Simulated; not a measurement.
# Na3Ca and its elements: formation energy from the elements

All numbers are computed with an electronic-structure code, driven from Python. Level of theory: DFT PBEsol, plane waves, norm-conserving potentials.

### 1 The structure

Na3Ca Pm-3m: The structure is cubic, space group Pm-3m (No. 221). Conventional cell: a = 5.355 Å, b = 5.355 Å, c = 5.355 Å, α = 90.00°, β = 90.00°, γ = 90.00°. Na (site symmetry 4/mmm) is surrounded by 8 Na at 3.79 Å and 4 Ca at 3.79 Å. Around Ca (site symmetry m-3m) lie 12 Na at 3.79 Å.

Na Im-3m: Symmetry: Im-3m, No. 229, cubic system. Conventional cell: a = 4.282 Å, b = 4.282 Å, c = 4.282 Å, α = 90.00°, β = 90.00°, γ = 90.00°. Na (site symmetry m-3m) is surrounded by 8 Na at 3.71 Å.

Ca Fm-3m: It takes space group Fm-3m (No. 225, cubic). The conventional cell has a = 5.588 Å, b = 5.588 Å, c = 5.588 Å, α = 90.00°, β = 90.00°, γ = 90.00°. Ca (site symmetry m-3m) is surrounded by 12 Ca at 3.95 Å.

Input file na3ca_na3ca.extxyz:

```xyz
4
Lattice="5.354626 0.0 0.0 0.0 5.354626 0.0 0.0 0.0 5.354626" Properties=species:S:1:pos:R:3 pbc="T T T"
Na    0.00000000    2.67731300    2.67731300
Na    2.67731300    0.00000000    2.67731300
Na    2.67731300    2.67731300    0.00000000
Ca    0.00000000    0.00000000    0.00000000
```

na3ca_na.extxyz, read by the script:

```xyz
1
Lattice="-2.141 2.141 2.141 2.141 -2.141 2.141 2.141 2.141 -2.141" Properties=species:S:1:pos:R:3 pbc="T T T"
Na    0.00000000    0.00000000    0.00000000
```

Input file na3ca_ca.cif:

```cif
data_Ca
_cell_length_a 3.951596
_cell_length_b 3.951596
_cell_length_c 3.951596
_cell_angle_alpha 60.00000
_cell_angle_beta 60.00000
_cell_angle_gamma 60.00000
_symmetry_space_group_name_H-M 'P 1'
_symmetry_Int_Tables_number 1
loop_
_symmetry_equiv_pos_as_xyz
'x, y, z'
loop_
_atom_site_label
_atom_site_type_symbol
_atom_site_fract_x
_atom_site_fract_y
_atom_site_fract_z
Ca1 Ca    0.000000    0.000000    0.000000
```

### 2 The code

Input file na3ca_formation.py:

```python
"""Is Na3Ca bound against its elements, after relaxing cells and atoms."""

from collections import Counter

import dft
from ase.io import read
import numpy as np
import pandas as pd


def ground_state(name, crystal):
    calc = crystal.calculation()
    calc = calc.pseudopotentials("nc")
    calc = calc.functional("pbesol").kpoints(spacing=0.3)
    calc = calc.occupations("fermi_dirac", width=0.05).stress()
    calc = calc.relax(force_tolerance=0.03, max_steps=60, cell=True)
    return calc.run(threads=1, backend="cpu")


def counts(outcome):
    return Counter(site.symbol for site in outcome.lattice.sites)

def formation_energy(outcome, mu):
    n = counts(outcome)
    return (outcome.report["energy_sigma0_ev"] - sum(k * mu[element] for element, k in n.items())) / sum(n.values())


def volume_per_atom(outcome):
    return abs(np.linalg.det(outcome.lattice.cell_ang)) / len(outcome.lattice.sites)


def main() -> None:
    phases = {}
    na3ca = dft.Crystal.from_extxyz("na3ca_na3ca.extxyz")
    phases["Na3Ca"] = na3ca
    na = dft.Crystal.from_extxyz("na3ca_na.extxyz")
    phases["Na"] = na
    atoms = read("na3ca_ca.cif")
    ca = dft.Crystal.from_ase(atoms)
    phases["Ca"] = ca

    done = {}
    for name, crystal in phases.items():
        done[name] = ground_state(name, crystal)
        print(f"{name}: {done[name].report['energy_sigma0_ev']:.4f} eV, {len(done[name].lattice.sites)} atoms")

    # energy of one atom in its reference phase
    references = {"Na": "Na", "Ca": "Ca"}
    mu = {element: done[name].report["energy_sigma0_ev"] / len(done[name].lattice.sites) for element, name in references.items()}

    target = done["Na3Ca"]
    heat = formation_energy(target, mu)
    rows = [(name, len(o.lattice.sites), volume_per_atom(o), formation_energy(o, mu)) for name, o in done.items()]
    print(pd.DataFrame(rows, columns=["phase", "atoms", "V (A^3/atom)", "E_form (eV/atom)"]).round(4).to_string(index=False))


if __name__ == "__main__":
    main()
```

### 3 What the engine is handed

The engine receives this input (first run):

```yaml
crystal:
  lattice:
    - [5.354626, 0.0, 0.0]
    - [0.0, 5.354626, 0.0]
    - [0.0, 0.0, 5.354626]
  atoms:
    - { symbol: Na, position: [0.0, 0.5, 0.5] }
    - { symbol: Na, position: [0.5, 0.0, 0.5] }
    - { symbol: Na, position: [0.5, 0.5, 0.0] }
    - { symbol: Ca, position: [0.0, 0.0, 0.0] }
kpoints:
  mp_grid:
    kspacing: 0.3
hamiltonian:
  xc: pbesol
  pseudopotentials:
    kind: nc
scf:
  occupations:
    method: fermi_dirac
    width: 0.05
relax:
  f_tol: 0.03
  max_steps: 60
  cell: {}
output:
  stress: true
```

### 4 Running it

Started as:

```
$ python na3ca_formation.py
```

**Question.** How long does this script take on 1 thread of AMD EPYC 7R43 (Zen 3), shared host, and how much memory does it need?

About 27 s, with a peak of 0.76 GiB.
